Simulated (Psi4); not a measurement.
# SiH (SMILES [SiH]) at UHF/cc-pVQZ-DK (sfX2C, sweep point 3), part 2 of 2

Psi4 1.11.

## Step 3: The singlet cation at the same level

The input, job.in:

```
memory 1600 MB

molecule mol {
  1 1
  Si     0.000000     0.000000    -0.007580
  H      0.000000     0.000000     1.524140
  units angstrom
  symmetry c1
}

set {
  puream       true
  scf_type     pk
  relativistic x2c
}

energy('hf/cc-pVQZ-DK')
```

Command:

```
$ psi4 job.in job.out -n 1
```

job.out:

```text
Psi4 1.11 release

Relativistic analytic gradients are not implemented yet, re-routing to finite differences.

   => Loading Basis Set <=

    Name: CC-PVQZ-DK
    Role: ORBITAL
    Keyword: BASIS

         ---------------------------------------------------------
                                   SCF
                              RHF Reference
                        1 Threads,   1525 MiB Core
         ---------------------------------------------------------

  ==> Geometry <==

    Molecular point group: c1
    Full point group: C_inf_v

    Geometry (in Angstrom), charge = 1, multiplicity = 1:

       Center              X                  Y                   Z               Mass
    ------------   -----------------  -----------------  -----------------  -----------------
         SI           0.000000000000     0.000000000000    -0.053259237182    27.976926534650
         H            0.000000000000     0.000000000000     1.478460762818     1.007825032230

  Running in c1 symmetry.

  Rotational constants: A = ************  B =      7.38622  C =      7.38622 [cm^-1]
  Rotational constants: A = ************  B = 221433.26922  C = 221433.26922 [MHz]
  Nuclear repulsion =    4.836707067466639

  Charge       = 1
  Multiplicity = 1
  Electrons    = 14
  Nalpha       = 7
  Nbeta        = 7

  ==> Algorithm <==

  SCF Algorithm Type is PK.
  DIIS enabled.
  MOM disabled.
  Fractional occupation disabled.
  Guess Type is SAD.
  Energy threshold   = 1.00e-06
  Density threshold  = 1.00e-06
  Integral threshold = 1.00e-12

  ==> Primary Basis <==

  Basis Set: CC-PVQZ-DK
    Blend: CC-PVQZ-DK
    Number of shells: 27
    Number of basis functions: 89
    Number of Cartesian functions: 109
    Spherical Harmonics?: true
    Max angular momentum: 4

   => Loading Basis Set <=

    Name: (CC-PVQZ-DK AUX)
    Role: DECON
    Keyword: BASIS_RELATIVISTIC

  ==> Integral Setup <==

  Using in-core PK algorithm.
   Calculation information:
      Number of atoms:                   2
      Number of AO shells:              27
      Number of primitives:             79
      Number of atomic orbitals:       109
      Number of basis functions:        89

      Integral cutoff                 1.00e-12
      Number of threads:                 1

  Performing in-core PK
  Using 16044030 doubles for integral storage.
  We computed 71631 shell quartets total.
  Whereas there are 71631 unique shell quartets.

  ==> DiskJK: Disk-Based J/K Matrices <==

    J tasked:                  Yes
    K tasked:                  Yes
    wK tasked:                  No
    Memory [MiB]:             1144
    Schwarz Cutoff:          1E-12

 OEINTS: Using relativistic (X2C) overlap, kinetic, and potential integrals.
         ------------------------------------------------------------
         Spin-Free X2C Integrals at the One-Electron Level (SFX2C-1e)
         ------------------------------------------------------------

  ==> X2C Options <==

    Computational Basis: CC-PVQZ-DK
    X2C Basis: (CC-PVQZ-DK AUX)
    The X2C Hamiltonian will be computed in the X2C Basis

    Comparing only 89 out of 119 elements of H_Dirac

    The 1-norm of |H_X2C - H_Dirac| is: 43.373776415125

    WARNING: The X2C and Dirac Hamiltonians have substatially different eigenvalues!
             This is probably caused by the recontraction of the basis set.

  Minimum eigenvalue in the overlap matrix is 1.9654276424E-04.
  Reciprocal condition number of the overlap matrix is 4.0334740915E-05.
    Using symmetric orthogonalization.

  ==> Pre-Iterations <==

  SCF Guess: Superposition of Atomic Densities via on-the-fly atomic UHF (no occupation information).

   -------------------------
    Irrep   Nso     Nmo
   -------------------------
     A         89      89
   -------------------------
    Total      89      89
   -------------------------

  ==> Iterations <==

                        Total Energy        Delta E     RMS |[F,P]|

   @RHF iter SAD:  -289.42680948149592   -2.89427e+02   0.00000e+00
   @RHF iter   1:  -289.74533515661290   -3.18526e-01   1.57816e-03 DIIS/ADIIS
   @RHF iter   2:  -289.76860638064727   -2.32712e-02   3.21518e-04 DIIS/ADIIS
   @RHF iter   3:  -289.76952377230708   -9.17392e-04   5.05770e-05 DIIS
   @RHF iter   4:  -289.76954698765923   -2.32154e-05   1.04808e-05 DIIS
   @RHF iter   5:  -289.76954820218765   -1.21453e-06   2.02025e-06 DIIS
   @RHF iter   6:  -289.76954824846541   -4.62778e-08   1.89826e-07 DIIS
  Energy and wave function converged.

  ==> Post-Iterations <==

    Orbital Energies [Eh]
    ---------------------

    Doubly Occupied:

       1A    -69.327456     2A     -6.528092     3A     -4.599654
       4A     -4.599654     5A     -4.597435     6A     -0.918888
       7A     -0.661740

    Virtual:

       8A     -0.255033     9A     -0.255033    10A     -0.076871
      11A     -0.028132    12A      0.012220    13A      0.020369
      14A      0.020369    15A      0.036323    16A      0.036323
      17A      0.043062    18A      0.043062    19A      0.150249
      20A      0.281371    21A      0.463901    22A      0.463901
      23A      0.516844    24A      0.516844    25A      0.528493
      26A      0.528493    27A      0.530445    28A      0.559078
      29A      0.559078    30A      0.563942    31A      0.563942
      32A      0.660028    33A      0.724306    34A      0.724306
      35A      0.774089    36A      0.824374    37A      0.824374
      38A      0.912745    39A      1.130076    40A      1.515754
      41A      1.750400    42A      1.750400    43A      1.798028
      44A      1.798028    45A      1.891273    46A      1.891273
      47A      1.893298    48A      1.893298    49A      1.909253
      50A      1.909253    51A      1.912628    52A      1.912628
      53A      1.938377    54A      1.938377    55A      1.958438
      56A      1.958438    57A      2.021976    58A      2.102426
      59A      2.149756    60A      2.149756    61A      2.331553
      62A      2.386400    63A      2.386400    64A      2.511884
      65A      2.511884    66A      2.950265    67A      3.123403
      68A      3.123403    69A      3.233359    70A      4.766222
      71A      4.766222    72A      5.856091    73A      5.856091
      74A      6.093687    75A      6.093687    76A      6.286903
      77A      6.414375    78A      6.414375    79A      6.651132
      80A      7.519466    81A      7.865736    82A      7.865736
      83A      8.084037    84A      8.085178    85A      8.085178
      86A      8.614601    87A      8.614601    88A      8.906072
      89A     10.741176

    Final Occupation by Irrep:
              A
    DOCC [     7 ]
    NA   [     7 ]
    NB   [     7 ]

  @RHF Final Energy:  -289.76954824846541

   => Energetics <=

    Nuclear Repulsion Energy =              4.8367070674666390
    One-Electron Energy =                -406.7466834607373016
    Two-Electron Energy =                 112.1404281448052132
    Total Energy =                       -289.7695482484654121

Computation Completed

Properties will be evaluated at   0.000000,   0.000000,   0.000000 [a0]

Properties computed using the SCF density matrix

 Multipole Moments:

 ------------------------------------------------------------------------------------
     Multipole            Electronic (a.u.)      Nuclear  (a.u.)        Total (a.u.)
 ------------------------------------------------------------------------------------

 L = 1.  Multiply by 2.5417464519 to convert [e a0] to [Debye]
 Dipole X            :         -0.0000000            0.0000000           -0.0000000
 Dipole Y            :          0.0000000            0.0000000            0.0000000
 Dipole Z            :         -1.1879731            1.3848507            0.1968776
 Magnitude           :                                                    0.1968776

 ------------------------------------------------------------------------------------

	total time  =          2 seconds =       0.03 minutes

    Psi4 run time: 0:00:02.34
```

It took 3.6 s on 1 thread of AMD EPYC 7B13 (Zen 3), shared host; peak memory 0.53 GiB.

## Step 4: Summary of results

The summary covers parts 1 to 2.

At UHF/cc-pVQZ-DK (sfX2C, sweep point 3):

```
                                          quantity          value
                         doublet SiH: total energy  -290.04447 Eh
                        doublet SiH: dipole moment         0.19 D
   doublet SiH: HOMO energy (highest over α and β)       -8.08 eV
    doublet SiH: LUMO energy (lowest over α and β)       -0.07 eV
                                 doublet SiH: ⟨S²⟩          0.773
                      singlet cation: total energy  -289.76955 Eh
                       singlet cation: HOMO energy      -18.01 eV
                       singlet cation: LUMO energy       -6.94 eV
                     singlet cation: HOMO–LUMO gap       11.07 eV
vertical ionisation energy (to the singlet cation)       7.481 eV
```

The vertical ionisation energy comes to 7.48 eV (722 kJ/mol).
